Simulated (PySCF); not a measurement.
**UCCSD(T)/cc-pVTZ run of PO (SMILES O=[P])**

Aim: the vertical doublet–quartet gap of PO at UCCSD(T)/cc-pVTZ, from 2 runs. 

The calculation is run with PySCF 2.14.0.

2 further runs of the same task are left out: 2 set aside as unsound or not needed. Runs told in other sessions of the task aren't counted.

**What is known from experiment.**

Q: How long is the bond?
A: Ultraviolet spectroscopy gives an equilibrium length $r_e = 1.4759$ Å [6]. An older compiled distance is $147.4$ pm [5]. Another old value, $1.449$ Å [4], is too short: it disagrees with the rotational constant below, whereas $1.4759$ Å fits it.

Q: What is the rotational constant?
A: For $^{31}\mathrm{P}^{16}\mathrm{O}$ in its $X\,^2\Pi$ ground state, the compiled $B_e$ is $0.7337$ cm$^{-1}$ [1].

Q: How far is the ground state split?
A: The two components of $X\,^2\Pi$ lie $223.8$ cm$^{-1}$ apart, an old value read from the heads of electronic bands [8].

Q: How strongly does PO bind an electron?
A: Compiled electron affinities of the neutral radical are $1.092$ eV [3] and $1.11$ eV [2], the latter being the older value. Spin-orbit coupling lowers neutral PO by half the doublet splitting, so a calculation without it overestimates the affinity by roughly $0.01$ eV on this account.

Q: How strong is the bond?
A: The compiled bond energy is $141$ kcal/mol [7]. Zero-point vibration takes up roughly $2$ kcal/mol of the well depth, so a static calculation should give a larger figure than a dissociation energy counted from the lowest vibrational level.

Sources

[1] a printed reference work, on spectroscopic constants of diatomic molecules
[2] a printed reference work, on molecular dipole moments, polarizabilities and electron affinities
[3] a printed reference work, on electron affinities of atoms and small molecules
[4] a printed reference work, on dissociation energies and lengths of chemical bonds
[5] a printed reference work, on bond energies and lengths of gaseous monoxides
[6] a printed reference work, on gas-phase molecular structures of inorganic molecules
[7] a printed reference work, on lone pairs, electronegativity and diatomic bond energies
[8] a printed reference work, on spectroscopic constants of diatomic molecules

The runs below aren't set against these values.

## (1) The structure to begin with

PO has 2 atoms, charge 0, and is taken as a doublet. SMILES: `O=[P]`. The coordinates come from a GFN2-xTB relaxation.

Bond lengths: O1–P2 1.455 Å.

## (2) A single-point energy at UCCSD(T)/cc-pVTZ

Input file run.py:

```python
from pyscf import gto, scf, cc

molecule = gto.M(
    atom='''
O      0.000000     0.000000     0.000000
P      0.000000     0.000000     1.455090
''',
    spin=1,
    max_memory=1860,
    verbose=3,
    basis='cc-pvtz',
)

calc0 = scf.UHF(molecule)
calc0.conv_tol = 1e-10
calc0.kernel()
if not calc0.converged:
    calc0 = calc0.newton().run(calc0.mo_coeff, calc0.mo_occ)

mycc = cc.CCSD(calc0, frozen=6)
mycc.kernel()
e_t = mycc.ccsd_t()
etot = mycc.e_tot + e_t
print('E = %.10f Eh' % etot)
```

Command:

```sh
$ OMP_NUM_THREADS=1 python run.py
```

Log:

```text
converged SCF energy = -415.620441085351  <S^2> = 0.77060521  2S+1 = 2.0205001
E(UCCSD) = -415.9817710471231  E_corr = -0.3613299617720666
UCCSD(T) correction = -0.0180352182329229
E = -415.9998062654 Eh
```

Run time: 15 s. Hardware: 1 thread of Arm Neoverse V1, shared host; peak memory 0.61 GiB.

## (3) The quartet at the same level

Input file start.xyz:

```xyz
2

O      0.000000     0.000000     0.000000
P      0.000000     0.000000     1.455090
```

Input file run.py:

```python
from pyscf import gto, cc

mol = gto.M(
    atom='start.xyz',
    basis='cc-pvtz',
    charge=0,
    verbose=3,
    spin=3,
    max_memory=1860,
)

mf = mol.UHF()
mf.conv_tol = 1e-10
mf.kernel()
if not mf.converged:
    mf = mf.newton().run(mf.mo_coeff, mf.mo_occ)

mycc = cc.CCSD(mf, frozen=6)
mycc.kernel()
e_t = mycc.ccsd_t()
energy = mycc.e_tot + e_t
print(f'total energy: {energy:.8f} hartree')
```

Command:

```sh
$ OMP_NUM_THREADS=1 python run.py
```

Log:

```text
WARN: HOMO -0.0926835569653494 >= LUMO -0.441161338035089

converged SCF energy = -415.490448095704  <S^2> = 3.7881221  2S+1 = 4.0190158
E(UCCSD) = -415.8217481955443  E_corr = -0.3313000998404368
UCCSD(T) correction = -0.0160436157210473
total energy: -415.83779181 hartree
```

It took 14 s on 1 thread of Arm Neoverse V1, shared host; peak memory 0.62 GiB.

## (4) Outcome

Level: UCCSD(T)/cc-pVTZ, 6 core orbitals frozen.

```
                                                           quantity          value
                                              doublet: total energy  -415.99981 Eh
                      doublet: dipole moment (Hartree–Fock density)         2.50 D
doublet: HOMO energy (Hartree–Fock orbitals) (highest over α and β)       -9.04 eV
 doublet: LUMO energy (Hartree–Fock orbitals) (lowest over α and β)        0.45 eV
               doublet: correlation energy (6 core orbitals frozen)     -379.4 mEh
                                            doublet: (T) correction     -18.04 mEh
                         doublet: ⟨S²⟩ of the reference determinant          0.771
                                             doublet: T1 diagnostic          0.024
                                              quartet: total energy  -415.83779 Eh
                      quartet: dipole moment (Hartree–Fock density)         2.40 D
quartet: HOMO energy (Hartree–Fock orbitals) (highest over α and β)       -9.93 eV
 quartet: LUMO energy (Hartree–Fock orbitals) (lowest over α and β)       -2.47 eV
               quartet: correlation energy (6 core orbitals frozen)     -347.3 mEh
                                            quartet: (T) correction     -16.04 mEh
                         quartet: ⟨S²⟩ of the reference determinant          3.788
                                             quartet: T1 diagnostic          0.028
                   vertical energy of the quartet above the doublet       4.409 eV
```

What this shows: At this shape the quartet lies 4.41 eV (425 kJ/mol) above the doublet. The triples (doublet) make up 4.8 % of the correlation energy. The triples (quartet) make up 4.6 % of the correlation energy.
